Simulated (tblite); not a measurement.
# WF6 (tungsten hexafluoride) at GFN2-xTB

Aim: a geometry optimisation of WF6 (tungsten hexafluoride). 

The results are computed with tblite 0.8.0.

4 further runs of the same task are left out: 4 set aside as unsound or not needed.

## 1. The system as given

WF6: 7 atoms, total charge 0, spin state singlet. SMILES: `[F][W]([F])([F])([F])([F])[F]`. Geometry: a GFN2-xTB relaxation, a rough one for these elements and not checked as a minimum. The run starts from this shape.

Bond lengths: F1–W2 1.837 Å, W2–F3 1.837 Å, W2–F4 1.838 Å, W2–F5 1.837 Å, W2–F6 1.837 Å, W2–F7 1.837 Å. Some angles: F1–W2–F3 90.1°, F1–W2–F4 89.9°, F1–W2–F5 90.0°, F1–W2–F6 89.9°, F1–W2–F7 179.8°, F3–W2–F4 89.9°, F3–W2–F5 179.8°, F3–W2–F6 89.9°, F3–W2–F7 90.0°, F4–W2–F5 90.1°.

## 2. A geometry optimisation at GFN2-xTB

Contents of molecule.xyz:

```xyz
7

F     -1.054020    -0.121820    -1.499900
W      0.000220     0.000000    -0.000110
F     -1.442340    -0.428130     1.054280
F      0.415260    -1.783830    -0.150170
F      1.446030     0.427120    -1.050300
F     -0.422570     1.781760     0.148830
F      1.057420     0.124880     1.497360
```

Contents of script.py:

```python
# GFN2-xTB geometry optimisation
import json
import numpy as np
from tblite.interface import Calculator
from tblite.interface import symbols_to_numbers
from scipy.optimize import minimize

symbols = list(map(str, np.loadtxt("molecule.xyz", skiprows=2, usecols=0, dtype=str, ndmin=1)))
numbers = np.array(symbols_to_numbers(symbols))
positions = np.loadtxt("molecule.xyz", skiprows=2, usecols=(1, 2, 3), ndmin=2) / 0.5291772

xtb = Calculator("GFN2-xTB", numbers, positions, charge=0, uhf=0)
xtb.set("verbosity", 0)
xtb.set("accuracy", 0.01)
last, frames, energies, grads = [None], [], [], []

def fun(x):
    xtb.update(x.reshape(-1, 3))
    last[0] = xtb.singlepoint(last[0])
    return float(last[0].get('energy')), last[0].get('gradient').ravel()

def show(x):
    e, g = fun(x)
    frames.append(x.reshape(-1, 3).tolist())
    energies.append(e)
    grads.append(g.reshape(-1, 3).tolist())
    print(f"{len(energies) - 1:4d} {e:16.9f} {np.abs(g).max():12.3e} {np.linalg.norm(g):12.3e}")

print("step      energy/Eh       max grad     grad norm")
show(positions.ravel())
opt = minimize(fun, positions.ravel(), jac=True, method="BFGS", callback=show, options={"gtol": 3e-05, "maxiter": 500})
print("converged:", opt.success, "-", opt.message)
fun(opt.x)
wfn = last[0]
final = opt.x.reshape(-1, 3)
print("final geometry (angstrom)")
for s, p in zip(symbols, final * 0.529177210903):
    print(f"{s:<2} {p[0]:12.6f} {p[1]:12.6f} {p[2]:12.6f}")
print(f"E(total): {wfn.get('energy') * 627.5095:.8f} kcal/mol")
eps = np.atleast_2d(wfn.get("orbital-energies")) * 27.211386
occ = np.atleast_2d(wfn.get("orbital-occupations"))
filled = occ.sum(axis=0) if eps.shape[0] == 1 else occ[0]
homo = np.nonzero(filled > 0.5)[0].max()
print(f"HOMO {eps[0, homo]:.4f} eV")
if homo + 1 < eps.shape[1]:
    print(f"LUMO {eps[0, homo + 1]:.4f} eV, gap {eps[0, homo + 1] - eps[0, homo]:.4f} eV")
mu = wfn.get("dipole") * 2.541746
print(f"|mu|: {np.linalg.norm(mu):.4f} D, components " + " ".join(f"{c:.4f}" for c in mu))
q = wfn.get("charges")
print("Charges:", " ".join(f"{s}{i + 1}={c:+.4f}" for i, (s, c) in enumerate(zip(symbols, q))))
out = {k: np.asarray(wfn.get(k)).tolist() for k in ("energy", "gradient", "charges", "dipole", "orbital-energies", "orbital-occupations")}
out.update(symbols=symbols, positions=(positions * 0.529177210903).tolist(), final=final.tolist(), frames=frames, step_energies=energies, grads=grads, success=bool(opt.success))
json.dump(out, open("results.json", "w"))
```

Started as:

```
$ python script.py
```

**Question.** What will come out? Wanted: total energy at the end; dipole moment; HOMO energy; LUMO energy; HOMO–LUMO gap.

Computed results:

At GFN2-xTB:

```
               quantity         value
total energy at the end  -31.30774 Eh
          dipole moment        0.00 D
            HOMO energy     -15.61 eV
            LUMO energy      -8.24 eV
          HOMO–LUMO gap       7.37 eV
```

In words: At the final geometry: Bond lengths: F1–W2 1.837 Å, W2–F3 1.837 Å, W2–F4 1.837 Å, W2–F5 1.837 Å, W2–F6 1.837 Å, W2–F7 1.837 Å. Some angles: F1–W2–F3 90.0°, F1–W2–F4 90.0°, F1–W2–F5 90.0°, F1–W2–F6 90.0°, F1–W2–F7 180.0°, F3–W2–F4 90.0°, F3–W2–F5 180.0°, F3–W2–F6 90.0°, F3–W2–F7 90.0°, F4–W2–F5 90.0°. The optimisation took 17 steps and changed the energy by -0.000 eV.

**Sources of the measured values.**

The standard enthalpy of formation of gaseous $\mathrm{WF_6}$ from the elements is compiled as $-1721.7\ \mathrm{kJ\,mol^{-1}}$ [4]. A second reference work gives $-1721\ \mathrm{kJ\,mol^{-1}}$ [3], without stating the physical state; the two figures may share one origin, so their closeness is not independent confirmation.

Photoelectron spectroscopy of the gas resolves six bands, all assigned to ionisation from fluorine 2p orbitals. Four of $\pi$ type lie at $15.35$, $16.07$, $16.83$ and $17.22\ \mathrm{eV}$, and two of $\sigma$ type at $18.45$ and $19.36\ \mathrm{eV}$ [1]. The first of these is the one to set beside a calculated lowest vertical ionisation energy; the others correspond to excited states of the cation. The $\pi$ bands span $1.87\ \mathrm{eV}$, and a gap of $1.23\ \mathrm{eV}$ separates them from the first $\sigma$ band.

The electronic absorption spectrum of the gas also shows six bands, assigned to charge transfer from fluorine 2p orbitals into the empty $t_{2g}\,\pi^*$ level. Those starting from $\pi$ orbitals have maxima at $7.23$, $8.05$, $8.60$ and $8.94\ \mathrm{eV}$, and those starting from $\sigma$ orbitals at $10.03$ and $11.05\ \mathrm{eV}$ [1]. These are excitation energies of the neutral molecule. The attraction between the promoted electron and the hole left on fluorine places each of them several electronvolts below the difference between the ionisation energy of the orbital it starts from and the electron affinity, so they call for an excited-state calculation, not a subtraction of those two quantities. As compiled values, both sets of bands are better suited to testing the order and spacing of levels than to testing agreement at the level of hundredths of an electronvolt.

The electron affinity is the least certain quantity here. One compiled value is $3.51 \pm 0.1\ \mathrm{eV}$, the first of several that the reference work lists [2]. Determinations for this molecule are known to disagree by more than $1\ \mathrm{eV}$, far beyond the quoted uncertainty, so this figure is a doubtful benchmark for a calculated electron affinity.

Sources

[1] a printed reference work, on electronic spectra of transition-metal halide and oxide molecules
[2] a printed reference work, on electron affinities of high-valent halides and oxides
[3] a printed reference work, on high-valent metal fluorides as organic fluorinating agents
[4] a printed reference work, on thermochemistry of gases and solids in plasma processing

The tblite run behind this (7 atoms in its input) took 1.6 s of wall time on one thread of Intel Xeon at 2.5 GHz (Skylake/Cascade Lake). The host was shared with other jobs, which can slow a run.
